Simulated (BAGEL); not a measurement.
# HF/STO-3G (density fitting with cc-pvqz-jkfit) run of Cl2 (chlorine)

What is the vertical electron affinity of Cl2 (chlorine) at HF/STO-3G (density fitting with cc-pvqz-jkfit)? 

Program for the calculation: BAGEL 1.2.2.

8 further runs of the same task are left out: 8 set aside as unsound or not needed.

**What is known from experiment.**

Molecular chlorine, $\mathrm{Cl_2}$: measured properties

Chlorine is a diatomic gas under ordinary conditions. The values below are compiled ones from reference works and describe the gaseous molecule.

Spectroscopy gives an equilibrium bond length of $0.1989\ \mathrm{nm}$ [7]. Another compilation has $1.99\ \text{Å}$ [2], and an old value from band spectra is $1.98\ \text{Å}$ [8]. The harmonic constant of the stretching vibration is listed as $559.7\ \mathrm{cm^{-1}}$ [2]. An older spectroscopic value of $564.9\ \mathrm{cm^{-1}}$ [7] is doubtful, since it lies above the usual harmonic constant of about $560\ \mathrm{cm^{-1}}$, and the observed fundamental is lower still.

The spectroscopic dissociation energy $D_0$ is $2.481\ \mathrm{eV}$ [7]. The bond dissociation energy at $298\ \mathrm{K}$, from thermochemical data, is $58.2\ \mathrm{kcal/mol}$ [5], or about $2.5\ \mathrm{eV}$; the same figure is also tabulated simply as the bond energy [6]. The value at $298\ \mathrm{K}$ is expected to exceed $D_0$ by about $0.04\ \mathrm{eV}$, because it includes the thermal enthalpy of the atoms and the molecule. A static calculation without spin-orbit coupling should give a well deeper than $D_0$ by roughly $0.1\ \mathrm{eV}$, about one third of it from zero-point energy and the rest from the spin-orbit lowering of the two free atoms.

The first ionization energy is given as $11.48 \pm 0.01\ \mathrm{eV}$ [1] and as $11.50\ \mathrm{eV}$ [2]. For the electron affinity there are two older values, $2.44\ \mathrm{eV}$ [13] and $2.5\ \mathrm{eV}$ [12]. Both are close to the accepted adiabatic affinity of about $2.4\ \mathrm{eV}$; the vertical affinity is much smaller, as the bond lengthens considerably in the anion.

The mean polarizability volume is $4.50\ \text{Å}^3$ from molar refraction [11]. Other compiled values are $4.6 \times 10^{-30}\ \mathrm{m^3}$ [10] and an older $46.1 \times 10^{-25}\ \mathrm{cm^3}$ [9], which agree with each other at about $4.6\ \text{Å}^3$.

The molar heat capacity of the gas at constant pressure is $34.13\ \mathrm{J\,K^{-1}\,mol^{-1}}$ at $288.15\ \mathrm{K}$ and $1\ \mathrm{atm}$ [4]. At constant volume it is $6.01\ \mathrm{cal\,K^{-1}\,mol^{-1}}$ at room temperature [3], slightly below the usual value of roughly $6.1$ in the same unit.

Sources

[1] a printed reference work, on ionization potentials of molecular species
[2] a printed reference work, on atomic polarizabilities and spectroscopic constants of diatomic molecules
[3] a printed reference work, on kinetic theory and specific heats of gases
[4] a printed reference work, on heat capacities of gases and energy equipartition
[5] a printed reference work, on bond dissociation energies of gaseous molecules
[6] a printed reference work, on lone pairs, electronegativity and diatomic bond energies
[7] a printed reference work, on molecular spectroscopy data for small molecules
[8] a printed reference work, on interatomic potentials and constants of diatomic molecules
[9] a printed reference work, on high-pressure gas chromatography with supercritical mobile phases
[10] a printed reference work, on induced dipole interactions and molecular polarizabilities
[11] a printed reference work, on dipole moments and polarizabilities of small molecules
[12] a printed reference work, on ionization and excitation processes in gas plasmas
[13] a printed reference work, on molecular dipole moments, polarizabilities and electron affinities

The runs below aren't set against these values.

### 1 Starting point

Cl2 has 2 atoms, charge 0, and is taken as a singlet. SMILES: `ClCl`. The coordinates come from a PBE0-D4/def2-TZVP relaxation.

Bond lengths: Cl1–Cl2 1.982 Å.

### 2 The energy at HF/STO-3G (density fitting with cc-pvqz-jkfit)

Input file calc.json:

```json
{ "bagel": [

{
  "title": "molecule",
  "basis": "sto-3g",
  "df_basis": "cc-pvqz-jkfit",
  "angstrom": true,
  "geometry": [
    { "atom": "Cl", "xyz": [    0.845690,   -0.281600,    0.433600 ] },
    { "atom": "Cl", "xyz": [   -0.845690,    0.281600,   -0.433600 ] }
  ]
},
{
  "title": "hf"
},
{
  "title": "print",
  "file": "orbitals.molden",
  "orbitals": true
}

]}
```

Command:

```bash
$ BAGEL_NUM_THREADS=1 BAGEL calc.json > calc.out
```

Standard output:

```text
* using 1 threads per process

  ===============================================================
  ===============================================================

  *** Geometry ***

  { "atom" : "Cl", "xyz" : [      1.598122,     -0.532147,      0.819385 ] },
  { "atom" : "Cl", "xyz" : [     -1.598122,      0.532147,     -0.819385 ] },

  Number of auxiliary basis functions:      296

  Since a DF basis is specified, we compute 2- and 3-index integrals:
    o Being stored without compression. Storage requirement is 0.001 GB

  Number of basis functions:       18
  Number of electrons      :       34

    * METHOD: MOLECULE                             0.04

  *** RHF ***

  === Nuclear Repulsion ===
    77.1441325765

      * DIIS with orbital gradients will be used.

  === RHF iteration (sto-3g) ===
      0       -909.10281356          0.00689782           0.00
      1       -909.11073923          0.00122963           0.01
      2       -909.11106658          0.00005471           0.01
      3       -909.11106718          0.00000031           0.01
      4       -909.11106718          0.00000001           0.00
    * SCF iteration converged.

    * Permanent dipole moment:
           (    0.000000,    -0.000000,     0.000000) a.u.

    * METHOD: HF                                   0.05

    * METHOD: PRINT                                0.00

  ===============================================================
```

Wall time 0.36 s (1 thread of Arm Neoverse V2, shared host).

### 3 The doublet anion

Input file input.json:

```json
{ "bagel": [

{
  "title": "molecule",
  "basis": "sto-3g",
  "df_basis": "cc-pvqz-jkfit",
  "angstrom": "true",
  "geometry": [
    { "atom": "Cl", "xyz": [       0.845690,      -0.281600,       0.433600 ] },
    { "atom": "Cl", "xyz": [      -0.845690,       0.281600,      -0.433600 ] }
  ]
},

{
  "title": "uhf",
  "charge": -1,
  "nopen": 1
},

{
  "title": "print",
  "file": "orbitals.molden",
  "orbitals": "true"
}

]}
```

Command:

```bash
$ BAGEL_NUM_THREADS=1 BAGEL input.json > input.out
```

Standard output:

```text
* using 1 threads per process

  ===============================================================
  ===============================================================

  *** Geometry ***

  { "atom" : "Cl", "xyz" : [      1.598122,     -0.532147,      0.819385 ] },
  { "atom" : "Cl", "xyz" : [     -1.598122,      0.532147,     -0.819385 ] },

  Number of auxiliary basis functions:      296

  Since a DF basis is specified, we compute 2- and 3-index integrals:
    o Being stored without compression. Storage requirement is 0.001 GB

  Number of basis functions:       18
  Number of electrons      :       34

    * METHOD: MOLECULE                             0.04

  *** Open-shell HF ***

  === Nuclear Repulsion ===
    77.1441325765

      * DIIS with orbital gradients will be used.

  === UHF iteration (sto-3g) ===
      0       -908.97625136          0.00395874           0.01
      1       -908.97677829          0.00063570           0.01
      2       -908.97681617          0.00017691           0.01
      3       -908.97681981          0.00000922           0.01
      4       -908.97681982          0.00000002           0.01
      5       -908.97681982          0.00000000           0.01
    * SCF iteration converged.

    * S^2 (UHF) is 0.7500

    * Permanent dipole moment:
           (   -0.000000,     0.000000,    -0.000000) a.u.

    * METHOD: UHF                                  0.07

    * METHOD: PRINT                                0.00

  ===============================================================
```

Wall time 0.38 s (1 thread of Arm Neoverse V2, shared host).

### 4 Outcome

At HF/STO-3G (density fitting with cc-pvqz-jkfit):

| quantity | value |
| --- | --- |
| singlet Cl2: total energy | -909.11107 Eh |
| singlet Cl2: dipole moment | 0.00 D |
| singlet Cl2: HOMO energy | -11.06 eV |
| singlet Cl2: LUMO energy | 3.70 eV |
| singlet Cl2: HOMO–LUMO gap | 14.76 eV |
| doublet anion: total energy | -908.97682 Eh |
| doublet anion: ⟨S²⟩ | 0.750 |
| vertical electron affinity (to the doublet anion) | -3.653 eV |

In words: The anion lies 3.65 eV (84 kcal/mol) above the neutral: the electron isn't bound at this level, and such a value depends on the basis. Without diffuse functions anions come out too high. Hartree–Fock misses the correlation that binds many anions. In a minimal basis such a difference can be off by several eV, whatever the method.
